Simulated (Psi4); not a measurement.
# PF5 (pentafluorophosphorane) at B3LYP/6-31G(d) (Cartesian functions)

Aim: the vertical singlet–triplet gap of PF5 (pentafluorophosphorane) at B3LYP/6-31G* (Cartesian functions), from 2 runs. 

The calculation is run with Psi4 1.11.

4 further runs of the same task are left out: 4 that didn't finish. Runs told in other sessions of the task aren't counted.

**Experimental background.**

Phosphorus pentafluoride is a trigonal bipyramidal molecule with two axial and three equatorial fluorine atoms; the values below are compiled ones for the gas. Gas electron diffraction gives P–F distances of $1.577\ \text{Å}$ for the axial bonds and $1.534\ \text{Å}$ for the equatorial bonds [6], a difference of $0.043\ \text{Å}$.

The vibrational fundamentals include $\nu_1 = 816\ \text{cm}^{-1}$ and $\nu_3 = 947\ \text{cm}^{-1}$ [1]. The average dipole polarizability in the ground state is $6.10 \times 10^{-24}\ \text{cm}^3$ [5]. Against a static calculation, vibrational averaging lengthens the diffraction distances slightly, anharmonicity lowers the stretching fundamentals by roughly 1%, and any vibrational part of the polarizability adds to the electronic part.

The $^{19}\text{F}$ NMR shift is $-72\ \text{ppm}$ relative to $\text{CFCl}_3$ [7]. Axial and equatorial fluorines exchange rapidly on the NMR timescale, so this shift is an average over both kinds of site.

For the standard enthalpy of formation of the gas from the elements, reference works give $-1594.4\ \text{kJ/mol}$ [4], $-1593\ \text{kJ/mol}$ [3] and an older value of $-1576.95\ \text{kJ/mol}$ [2]. The last is less negative than the first by $17.45\ \text{kJ/mol}$, which is close to the enthalpy difference between white and red phosphorus. The two figures may therefore refer to different forms of the element, and a calculated enthalpy should be compared with them only after the reference form has been matched.

Sources

[1] a printed reference work, on rotational constants, vibrational frequencies and rotation barriers of molecules
[2] a printed reference work, on standard thermochemical data of inorganic and organic substances
[3] a printed reference work, on group V pentafluorides as organic fluorinating agents
[4] a printed reference work, on standard thermochemical data of inorganic substances
[5] a printed reference work, on average electric dipole polarizabilities of molecules
[6] a printed reference work, on gas-phase molecular structures of inorganic molecules
[7] a printed reference work, on NMR chemical shifts and coupling constants of heteronuclei

This is context; the session makes no direct comparison.

**1. The structure to begin with**

The species is PF5 (6 atoms), meant as a singlet with charge 0. As SMILES, `FP(F)(F)(F)F`. Geometry: relaxed at PBE0-D4/def2-TZVP.

Bond lengths: F1–P2 1.542 Å, P2–F3 1.542 Å, P2–F4 1.579 Å, P2–F5 1.542 Å, P2–F6 1.579 Å. Angles: F1–P2–F3 120.0°, F1–P2–F4 90.0°, F1–P2–F5 120.0°, F1–P2–F6 90.0°, F3–P2–F4 90.0°, F3–P2–F5 120.0°, F3–P2–F6 90.0°, F4–P2–F5 90.0°, F4–P2–F6 180.0°, F5–P2–F6 90.0°.

**2. The energy at B3LYP/6-31G(d) (Cartesian functions)**

job.dat

```
memory 2200 MB

molecule {
  0 1
  F     -0.029730    -1.188600     0.981750
  P      0.000000     0.000000     0.000000
  F     -1.313890     0.531260    -0.607420
  F      0.153700    -1.003060    -1.209740
  F      1.343610     0.657350    -0.374340
  F     -0.153690     1.003060     1.209740
  symmetry c1
  no_reorient
  no_com
}

set {
  reference rks
  puream false
  e_convergence 1e-09
  d_convergence 1e-08
  scf_type pk
  dft_radial_points 99
  dft_spherical_points 590
}

energy_value, wavefunction = energy("b3lyp/6-31G*", return_wfn=True)
oeprop(wavefunction, "MULLIKEN_CHARGES", "QUADRUPOLE", "DIPOLE")
```

The run is started by

```console
$ psi4 -n 1 job.dat job.out
```

job.out:

```text
[...]
  Running in c1 symmetry.
[...]
  Nuclear repulsion =  407.732982452715021
[...]
  Multiplicity = 1
[...]
  Nalpha       = 30
  Nbeta        = 30
[...]
    Number of basis functions: 94
[...]
   @RKS iter   1:  -840.52720945265162    1.24765e-01   7.37770e-03 DIIS/ADIIS
[...]
   @RKS iter   9:  -840.67395572482803   -2.16005e-12   3.30442e-09 DIIS
[...]
    Orbital Energies [Eh]
    ---------------------
    Doubly Occupied:
       1A    -77.384539     2A    -24.767909     3A    -24.767907
       4A    -24.767900     5A    -24.720444     6A    -24.720444
       7A     -6.815728     8A     -4.981295     9A     -4.981295
      10A     -4.978384    11A     -1.337235    12A     -1.273669
      13A     -1.273666    14A     -1.232261    15A     -1.201052
      16A     -0.711666    17A     -0.612366    18A     -0.612365
      19A     -0.596081    20A     -0.533968    21A     -0.533966
      22A     -0.517652    23A     -0.517650    24A     -0.490696
      25A     -0.476017    26A     -0.455245    27A     -0.436019
      28A     -0.436019    29A     -0.412405    30A     -0.412404
[...]
  @RKS Final Energy:  -840.67395572482803
   => Energetics <=
    Nuclear Repulsion Energy =            407.7329824527150208
    One-Electron Energy =               -1979.1100304406706982
    Two-Electron Energy =                 791.9350851705695504
    DFT Exchange-Correlation Energy =     -61.2319929074419207
    Empirical Dispersion Energy =           0.0000000000000000
    VV10 Nonlocal Energy =                  0.0000000000000000
    Total Energy =                       -840.6739557248280335
[...]
 Multipole Moments:
 ------------------------------------------------------------------------------------
     Multipole            Electronic (a.u.)      Nuclear  (a.u.)        Total (a.u.)
 ------------------------------------------------------------------------------------
 L = 1.  Multiply by 2.5417464519 to convert [e a0] to [Debye]
 Dipole X            :         -0.0000056           -0.0000000           -0.0000056
 Dipole Y            :         -0.0001810            0.0001701           -0.0000110
 Dipole Z            :          0.0001810           -0.0001701            0.0000109
 Magnitude           :                                                    0.0000164
 L = 2.  Multiply by 1.3450342976 to convert [e a0^2] to [Debye ang]
 Quadrupole XX       :       -141.6229676          115.0508043          -26.5721633
 Quadrupole XY       :          2.9813694           -2.8214924            0.1598771
[...]
  Mulliken Charges: (a.u.)
   Center  Symbol    Alpha    Beta     Spin     Total
       1     F     4.62943  4.62943  0.00000 -0.25886
       2     P     6.79183  6.79183  0.00000  1.41634
       3     F     4.62943  4.62943  0.00000 -0.25886
       4     F     4.65994  4.65994  0.00000 -0.31988
       5     F     4.62943  4.62943  0.00000 -0.25887
       6     F     4.65994  4.65994  0.00000 -0.31988
   Total alpha = 30.00000, Total beta = 30.00000, Total charge =  0.00000
    Psi4 run time: 0:00:12.04
```

It took 14 s on 1 thread of Intel Xeon Platinum 8259CL at 2.50GHz (Skylake/Cascade Lake), shared host; peak memory 1.1 GiB.

**3. The triplet, same level**

input.json

```json
{
 "schema_name": "qcschema_input",
 "schema_version": 1,
 "molecule": {
  "schema_name": "qcschema_molecule",
  "schema_version": 2,
  "symbols": ["F", "P", "F", "F", "F", "F"],
  "geometry": [-0.05618156, -2.24612847, 1.85523862, 0.0, 0.0, 0.0, -2.48289226, 1.0039359, -1.14785744, 0.29045091, -1.89550869, -2.28607728, 2.53905492, 1.24221147, -0.70740008, -0.29043201, 1.89550869, 2.28607728],
  "molecular_charge": 0,
  "molecular_multiplicity": 3,
  "fix_symmetry": "c1",
  "fix_com": true,
  "fix_orientation": true
 },
 "driver": "energy",
 "model": {
  "method": "b3lyp",
  "basis": "6-31G*"
 },
 "keywords": {
  "reference": "uks",
  "puream": false,
  "e_convergence": 1e-09,
  "d_convergence": 1e-08,
  "scf_type": "pk",
  "dft_radial_points": 99,
  "dft_spherical_points": 590,
  "maxiter": 100,
  "scf_properties": ["MULLIKEN_CHARGES", "LOWDIN_CHARGES", "WIBERG_LOWDIN_INDICES"]
 }
}
```

The run is started by

```console
$ psi4 --qcschema input.json -n 1 --memory 2200MB
```

stdout, shortened:

```text
[...]
  Running in c1 symmetry.
[...]
  Nuclear repulsion =  407.732982572177264
[...]
  Multiplicity = 3
[...]
  Nalpha       = 31
  Nbeta        = 29
[...]
    Number of basis functions: 94
[...]
   @UKS iter   1:  -840.20957859396674    4.42396e-01   5.72590e-03 DIIS/ADIIS
[...]
   @UKS iter  28:  -840.30006372757362   -6.13909e-12   3.27456e-09 DIIS
[...]
   @S^2 Observed:                2.004088607E+00
[...]
  @UKS Final Energy:  -840.30006372757362
   => Energetics <=
    Nuclear Repulsion Energy =            407.7329825721772636
    One-Electron Energy =               -1979.0839796886214117
    Two-Electron Energy =                 792.2491127064653256
    DFT Exchange-Correlation Energy =     -61.1981793175947786
    Empirical Dispersion Energy =           0.0000000000000000
    VV10 Nonlocal Energy =                  0.0000000000000000
    Total Energy =                       -840.3000637275736153
  UHF NO Occupations:
  HONO-2 :   29  A 1.9992746
  HONO-1 :   30  A 1.0000000
[...]
 Multipole Moments:
 ------------------------------------------------------------------------------------
     Multipole            Electronic (a.u.)      Nuclear  (a.u.)        Total (a.u.)
 ------------------------------------------------------------------------------------
 L = 1.  Multiply by 2.5417464519 to convert [e a0] to [Debye]
 Dipole X            :          0.1316136           -0.0000000            0.1316136
 Dipole Y            :          0.0641582            0.0001701            0.0643283
 Dipole Z            :         -0.0364481           -0.0001701           -0.0366182
 Magnitude           :                                                    0.1510005
[...]
  Mulliken Charges: (a.u.)
   Center  Symbol    Alpha    Beta     Spin     Total
       1     F     4.66294  4.53632  0.12661 -0.19926
       2     P     7.52122  6.67297  0.84825  0.80580
       3     F     4.66292  4.53641  0.12651 -0.19933
       4     F     4.72969  4.42324  0.30645 -0.15293
       5     F     4.69354  4.40781  0.28573 -0.10135
       6     F     4.72969  4.42324  0.30645 -0.15293
   Total alpha = 31.00000, Total beta = 29.00000, Total charge =  0.00000
  Lowdin Charges: (a.u.)
   Center  Symbol    Alpha    Beta     Spin     Total
[...]
```

The result, in JSON:

```text
{
 "driver": "energy",
 "model": {
  "method": "b3lyp",
  "basis": "6-31G*"
 },
 "success": true,
 "return_result": -840.3000637275736,
 "properties": {
  "calcinfo_nbasis": 94,
  "calcinfo_nmo": 94,
  "calcinfo_nalpha": 31,
  "calcinfo_nbeta": 29,
  "calcinfo_natom": 6,
  "nuclear_repulsion_energy": 407.73298257217726,
  "return_energy": -840.3000637275736,
  "scf_one_electron_energy": -1979.0839796886214,
  "scf_two_electron_energy": 792.2491127064653,
  "scf_xc_energy": -61.19817931759478,
  "scf_dipole_moment": [0.13161356643774513, 0.06432831397369165, -0.03661823164772704],
  "scf_total_energy": -840.3000637275736,
  "scf_iterations": 28
 }
}
```

Wall time 51 s (1 thread of Intel Xeon Platinum 8259CL at 2.50GHz (Skylake/Cascade Lake), shared host); peak memory 1.1 GiB.

**4. What came out**

Level: B3LYP/6-31G* (Cartesian functions).

```
                                        quantity          value
                           singlet: total energy  -840.67396 Eh
                          singlet: dipole moment         0.00 D
                            singlet: HOMO energy      -11.22 eV
                            singlet: LUMO energy        0.66 eV
                          singlet: HOMO–LUMO gap       11.89 eV
                           triplet: total energy  -840.30006 Eh
                          triplet: dipole moment         0.38 D
     triplet: HOMO energy (highest over α and β)       -1.21 eV
                                   triplet: ⟨S²⟩          2.004
vertical energy of the triplet above the singlet      10.174 eV
```

At this shape the triplet lies 10.17 eV (235 kcal/mol) above the singlet. Mulliken charges (singlet) run from -0.32 on F4 to +1.42 on P2; they depend strongly on the basis. Mulliken charges (triplet) run from -0.20 on F3 to +0.81 on P2.
